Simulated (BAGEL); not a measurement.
**NEVPT2(8,8)/aug-cc-pVTZ (density fitting with qzvpp-jkfit) run of LiBr (SMILES [Li][Br])**

Aim: the vertical ionisation energy of LiBr at NEVPT2(8,8)/aug-cc-pVTZ (density fitting with qzvpp-jkfit), from 2 runs. 

Program for the calculation: BAGEL 1.2.2.

11 further runs of the same task are left out: 1 that didn't finish, 10 set aside as unsound or not needed. Runs told in other sessions of the task aren't counted.

**Experimental background.**

**Q: How long is the bond?**
A: The equilibrium Li–Br distance in the gas-phase molecule is $2.17$ Å, a compiled value [4]. The rotational constant of the $X\,^1\Sigma^+$ ground state, compiled from molecular spectroscopy, is $B_e = 0.5554\ \mathrm{cm^{-1}}$ [6]. The two agree if the lithium is $^7\mathrm{Li}$; with $^6\mathrm{Li}$ the constant would be about 15% larger at the same distance.

**Q: What is the vibrational frequency?**
A: The compiled harmonic constant of the ground state is $\omega_e = 563.2\ \mathrm{cm^{-1}}$ [6]. Another reference work gives $563\ \mathrm{cm^{-1}}$ as the fundamental [1]. That label is doubtful, because anharmonicity puts the fundamental several $\mathrm{cm^{-1}}$ below $\omega_e$. A calculated harmonic frequency is best set beside the first value.

**Q: How strong is the bond?**
A: Reference works give a dissociation energy $D_e$ of $423\ \mathrm{kJ/mol}$, to neutral atoms rather than ions [1], a diatomic bond strength of $418\ \mathrm{kJ/mol}$ [2], and an experimental bond energy of $101\ \mathrm{kcal/mol}$ [3]. In common units these span about $5\ \mathrm{kJ/mol}$, so they suit a general comparison better than a fine test.

**Q: How large is the dipole moment?**
A: Compiled gas-phase values are $7.23$ D [4], $7.27$ D [5] and $24.26 \times 10^{-30}\ \mathrm{C\,m}$ [1]. The last equals the second after conversion, and the whole spread is below 1%.

**Q: What is known of the field gradient at bromine?**
A: The $^{79}\mathrm{Br}$ quadrupole coupling has a magnitude of $37.2\ \mathrm{MHz}$ in a compilation from 1955 [7]. This is an old value, and it does not fix the sign of the gradient.

Sources

[1] a printed reference work, on ionic bonding in gas-phase alkali halide molecules
[2] a printed reference work, on melting points, boiling points and bond dissociation energies
[3] a printed reference work, on polar covalence and bond energies of gaseous halides
[4] a printed reference work, on thermodynamic properties and molecular dipole moments tables
[5] a printed reference work, on bond lengths and dipole moments of small molecules
[6] a printed reference work, on spectroscopic constants of diatomic molecules
[7] a printed reference work, on nuclear quadrupole coupling in diatomic halides

The runs below aren't set against these values.

## Step 1: The system as given

The species is LiBr (2 atoms), meant as a singlet with charge 0. SMILES: `[Li][Br]`. Geometry: relaxed at PBE0-D4/def2-TZVP.

Bond lengths: Li1–Br2 2.172 Å.

## Step 2: The energy at NEVPT2(8,8)/aug-cc-pVTZ (density fitting with qzvpp-jkfit)

The input, input.json:

```json
{ "bagel" : [

{
  "title" : "molecule",
  "basis" : "aug-cc-pvtz.json",
  "df_basis" : "qzvpp-jkfit",
  "angstrom" : true,
  "geometry" : [
    { "atom" : "Li", "xyz" : [   -0.910300,    0.277700,   -0.476100 ] },
    { "atom" : "Br", "xyz" : [    0.939700,   -0.337900,    0.480100 ] }
  ]
},
{
  "title" : "hf"
},
{
  "title" : "nevpt2",
  "nstate" : 1,
  "nact" : 8,
  "nclosed" : 15,
  "nspin" : 0,
  "maxiter" : 200,
  "natocc" : true,
  "ncore" : 9
},
{
  "title" : "print",
  "file" : "orbitals.molden",
  "orbitals" : true
}

]}
```

The basis set aug-cc-pVTZ is read from a file made from the Basis Set Exchange's data (not shown).

Launch:

```bash
$ BAGEL_NUM_THREADS=1 BAGEL input.json > input.out
```

Log:

```text
* using 1 threads per process

  ===============================================================
  ===============================================================

  *** Geometry ***

  { "atom" : "Li", "xyz" : [     -1.720218,      0.524777,     -0.899699 ] },
  { "atom" : "Br", "xyz" : [      1.775776,     -0.638538,      0.907258 ] },

  Number of auxiliary basis functions:      317

  Since a DF basis is specified, we compute 2- and 3-index integrals:
    o Being stored without compression. Storage requirement is 0.028 GB

  Number of basis functions:      105
  Number of electrons      :       38

    * METHOD: MOLECULE                             0.17

  *** RHF ***

  === Nuclear Repulsion ===
    25.5866589776

      * DIIS with orbital gradients will be used.

  === RHF iteration (aug-cc-pvtz.json) ===
      0      -2579.93880327          0.00976106           0.05
      1      -2579.99001816          0.00420786           0.05
      2      -2579.99914938          0.00045885           0.05
      3      -2579.99940499          0.00014746           0.05
      4      -2579.99943526          0.00003651           0.05
      5      -2579.99943680          0.00001186           0.05
      6      -2579.99943693          0.00000226           0.05
      7      -2579.99943694          0.00000052           0.05
      8      -2579.99943694          0.00000016           0.05
      9      -2579.99943694          0.00000005           0.05
     10      -2579.99943694          0.00000001           0.05
     11      -2579.99943694          0.00000000           0.05
    * SCF iteration converged.

    * Permanent dipole moment:
           (    2.497653,    -0.831111,     1.290949) a.u.

    * METHOD: HF                                   0.84

    * freezing 9 orbitals
  ---------------------------
      CASSCF calculation
  ---------------------------

    * nstate   :      1
    * nclosed  :     15
    * nact     :      8
    * nvirt    :     82
  === CASSCF iteration (aug-cc-pvtz.json) ===

    * Using the second-order algorithm

      0  0     -2579.99945831     8.42e-06      0.05

      1  0     -2580.00002472     2.07e-04      0.24

      2  0     -2580.00279057     5.49e-04      0.45

      3  0     -2580.01854964     8.42e-04      0.43

      4  0     -2580.02797324     3.84e-04      0.46

      5  0     -2580.03826302     7.07e-04      0.48

      6  0     -2580.04561723     3.12e-04      0.45

      7  0     -2580.04882155     3.53e-04      0.48

      8  0     -2580.05068676     2.66e-04      0.48

      9  0     -2580.05134129     1.39e-04      0.48

     10  0     -2580.05149607     6.62e-05      0.46

     11  0     -2580.05153909     3.44e-05      0.46

     12  0     -2580.05155616     2.08e-05      0.49

     13  0     -2580.05156490     1.41e-05      0.48

     14  0     -2580.05157011     1.04e-05      0.48

     15  0     -2580.05157352     8.14e-06      0.46

     16  0     -2580.05157591     6.67e-06      0.46

     17  0     -2580.05157770     5.67e-06      0.46

     18  0     -2580.05157912     4.98e-06      0.46

     19  0     -2580.05158029     4.51e-06      0.46

     20  0     -2580.05158132     4.19e-06      0.45

     21  0     -2580.05158225     3.99e-06      0.46

     22  0     -2580.05158314     3.88e-06      0.46

     23  0     -2580.05158402     3.85e-06      0.46

     24  0     -2580.05158492     3.91e-06      0.45

     25  0     -2580.05158588     4.04e-06      0.46

     26  0     -2580.05158696     4.28e-06      0.45

     27  0     -2580.05158822     4.67e-06      0.46

     28  0     -2580.05158982     5.34e-06      0.46

     29  0     -2580.05159219     6.71e-06      0.46

     30  0     -2580.05159681     9.90e-06      0.46

     31  0     -2580.05160966     1.73e-05      0.46

     32  0     -2580.05165591     3.40e-05      0.46

     33  0     -2580.05184464     7.19e-05      0.46

     34  0     -2580.05267731     1.71e-04      0.46

     35  0     -2580.05638175     4.15e-04      0.46

     36  0     -2580.06264194     4.03e-04      0.46

     37  0     -2580.06389166     1.29e-04      0.48

     38  0     -2580.06397268     3.33e-05      0.49

     39  0     -2580.06397811     9.15e-06      0.48

     40  0     -2580.06397854     2.70e-06      0.48

     41  0     -2580.06397858     8.38e-07      0.51

     42  0     -2580.06397859     2.70e-07      0.51

     43  0     -2580.06397859     8.95e-08      0.51

     44  0     -2580.06397859     3.05e-08      0.51

     45  0     -2580.06397859     1.07e-08      0.46

     46  0     -2580.06397859     3.82e-09      0.43

    * Second-order optimization converged. *

     guess   0:   closed 1111....             open ........

  === FCI iteration ===

      0  0     -2579.99906250     4.79e-03      0.00
      1  0     -2580.06133809     1.21e-03      0.00
      2  0     -2580.06390511     2.10e-04      0.00
      3  0     -2580.06397655     3.30e-05      0.00
      4  0     -2580.06397851     6.82e-06      0.00
      5  0     -2580.06397858     1.01e-06      0.00
      6  0     -2580.06397859     2.64e-07      0.00
      7  0     -2580.06397859     5.52e-08      0.00
      8  0     -2580.06397859     1.06e-08      0.00
      9  0     -2580.06397859     1.49e-09      0.00
     10  0     -2580.06397859     1.91e-10      0.00
     11  0 *   -2580.06397859     2.84e-11      0.00

     * ci vector, state   0, <S^2> = -0.0000
       2222....    -0.9810927778
       222...2.     0.0550795903

  === DF-NEVPT2 calculation ===

    * 3-index integral transformation done
    * assembly done

      NEVPT2 correlation energy:   -0.1884651901      0.28

          (+0)     -0.0340775563
          (+0)'    -0.0132502313
          (+1)     -0.0158201968
          (+1)'    -0.0001352089
          (+2)     -0.0030425411
          (-1)     -0.0167760533
          (-1)'    -0.0432864744
          (-2)     -0.0620769280

      NEVPT2 total energy:       -2580.2524437764

    * METHOD: NEVPT2                              31.75

    * METHOD: PRINT                                0.03

  ===============================================================
```

It took 33 s on 1 thread of Arm Neoverse V1, shared host; peak memory 0.57 GiB.

## Step 3: The doublet cation at the same level

The input, nevpt2.json:

```json
{ "bagel": [

{
  "title": "molecule",
  "basis": "aug-cc-pvtz.json",
  "df_basis": "qzvpp-jkfit",
  "angstrom": "true",
  "geometry": [
    { "atom": "Li", "xyz": [   -0.910300,    0.277700,   -0.476100 ] },
    { "atom": "Br", "xyz": [    0.939700,   -0.337900,    0.480100 ] }
  ]
},
{
  "title": "hf",
  "charge": 2
},
{
  "title": "casscf",
  "nstate": 1,
  "nact": 8,
  "nclosed": 15,
  "charge": 1,
  "nspin": 1,
  "maxiter": 200,
  "natocc": "true"
},
{
  "title": "nevpt2",
  "nstate": 1,
  "nact": 8,
  "nclosed": 15,
  "charge": 1,
  "nspin": 1,
  "maxiter": 200,
  "natocc": "true",
  "ncore": 9
},
{
  "title": "print",
  "file": "orbitals.molden",
  "orbitals": "true"
}

]}
```

The basis set aug-cc-pVTZ is read from a file made from the Basis Set Exchange's data (not shown).

Launch:

```bash
$ BAGEL_NUM_THREADS=1 BAGEL nevpt2.json > nevpt2.out
```

Log:

```text
* using 1 threads per process

  ===============================================================
  ===============================================================

  *** Geometry ***

  { "atom" : "Li", "xyz" : [     -1.720218,      0.524777,     -0.899699 ] },
  { "atom" : "Br", "xyz" : [      1.775776,     -0.638538,      0.907258 ] },

  Number of auxiliary basis functions:      317

  Since a DF basis is specified, we compute 2- and 3-index integrals:
    o Being stored without compression. Storage requirement is 0.028 GB

  Number of basis functions:      105
  Number of electrons      :       38

    * METHOD: MOLECULE                             0.17

  *** RHF ***

  === Nuclear Repulsion ===
    25.5866589776

      * DIIS with orbital gradients will be used.

  === RHF iteration (aug-cc-pvtz.json) ===
      0      -2578.92440897          0.00998571           0.04
      1      -2578.97678300          0.00157332           0.05
      2      -2578.97867052          0.00041335           0.05
      3      -2578.97877209          0.00006328           0.05
      4      -2578.97877539          0.00001034           0.05
      5      -2578.97877546          0.00000185           0.05
      6      -2578.97877546          0.00000050           0.05
      7      -2578.97877546          0.00000008           0.05
      8      -2578.97877546          0.00000001           0.05
      9      -2578.97877546          0.00000000           0.05
    * SCF iteration converged.

    * Permanent dipole moment:
           (    2.417855,    -0.804558,     1.249704) a.u.

    * METHOD: HF                                   0.77

  ---------------------------
      CASSCF calculation
  ---------------------------

    * nstate   :      1
    * nclosed  :     15
    * nact     :      8
    * nvirt    :     82
  === CASSCF iteration (aug-cc-pvtz.json) ===

    * Using the second-order algorithm

      0  0     -2579.67153478     1.09e-02      0.06

      1  0     -2579.69587066     5.82e-04      0.43

      2  0     -2579.72235888     8.24e-04      0.40

      3  0     -2579.74487691     6.60e-04      0.37

      4  0     -2579.75204076     2.96e-04      0.40

      5  0     -2579.75257647     8.06e-05      0.40

      6  0     -2579.75259211     1.70e-05      0.41

      7  0     -2579.75259337     4.03e-06      0.47

      8  0     -2579.75259351     1.19e-06      0.44

      9  0     -2579.75259352     3.99e-07      0.38

     10  0     -2579.75259352     1.39e-07      0.40

     11  0     -2579.75259352     4.91e-08      0.39

     12  0     -2579.75259352     1.75e-08      0.37

     13  0     -2579.75259352     6.25e-09      0.37

    * Second-order optimization converged. *

     guess   0:   closed 111.....             open ...1....

  === FCI iteration ===

      0  0     -2579.68722650     5.44e-03      0.00
      1  0     -2579.75002683     1.32e-03      0.00
      2  0     -2579.75251954     2.27e-04      0.00
      3  0     -2579.75259063     4.46e-05      0.00
      4  0     -2579.75259342     8.69e-06      0.00
      5  0     -2579.75259352     1.69e-06      0.00
      6  0     -2579.75259352     3.15e-07      0.00
      7  0     -2579.75259352     6.01e-08      0.00
      8  0     -2579.75259352     1.28e-08      0.00
      9  0     -2579.75259352     2.21e-09      0.00
     10  0     -2579.75259352     3.85e-10      0.00
     11  0 *   -2579.75259352     7.06e-11      0.00

     * ci vector, state   0, <S^2> = 0.7500
       222a....    -0.9813124044
       a22b..a.    -0.0605110255
       22.a.2..    -0.0508984047

    * METHOD: CASSCF                               5.43

    * freezing 9 orbitals

  === DF-NEVPT2 calculation ===

    * 3-index integral transformation done
    * assembly done

      NEVPT2 correlation energy:   -0.1618344181      0.28

          (+0)     -0.0310470269
          (+0)'    -0.0145068118
          (+1)     -0.0175731505
          (+1)'    -0.0003069383
          (+2)     -0.0043159146
          (-1)     -0.0140363259
          (-1)'    -0.0393987781
          (-2)     -0.0406494720

      NEVPT2 total energy:       -2579.9144279416

    * METHOD: NEVPT2                               8.89

    * METHOD: PRINT                                0.03

  ===============================================================
```

Run time: 16 s. Hardware: 1 thread of Arm Neoverse V1, shared host; peak memory 0.55 GiB.

## Step 4: Summary of results

At NEVPT2(8,8)/aug-cc-pVTZ (density fitting with qzvpp-jkfit), 9 core orbitals frozen:

| quantity | value |
| --- | --- |
| singlet LiBr: total energy | -2580.25244 Eh |
| doublet cation: total energy | -2579.91443 Eh |
| vertical ionisation energy (to the doublet cation) | 9.198 eV |

**Reading.** Removing an electron at fixed nuclei costs 9.20 eV (212 kcal/mol).
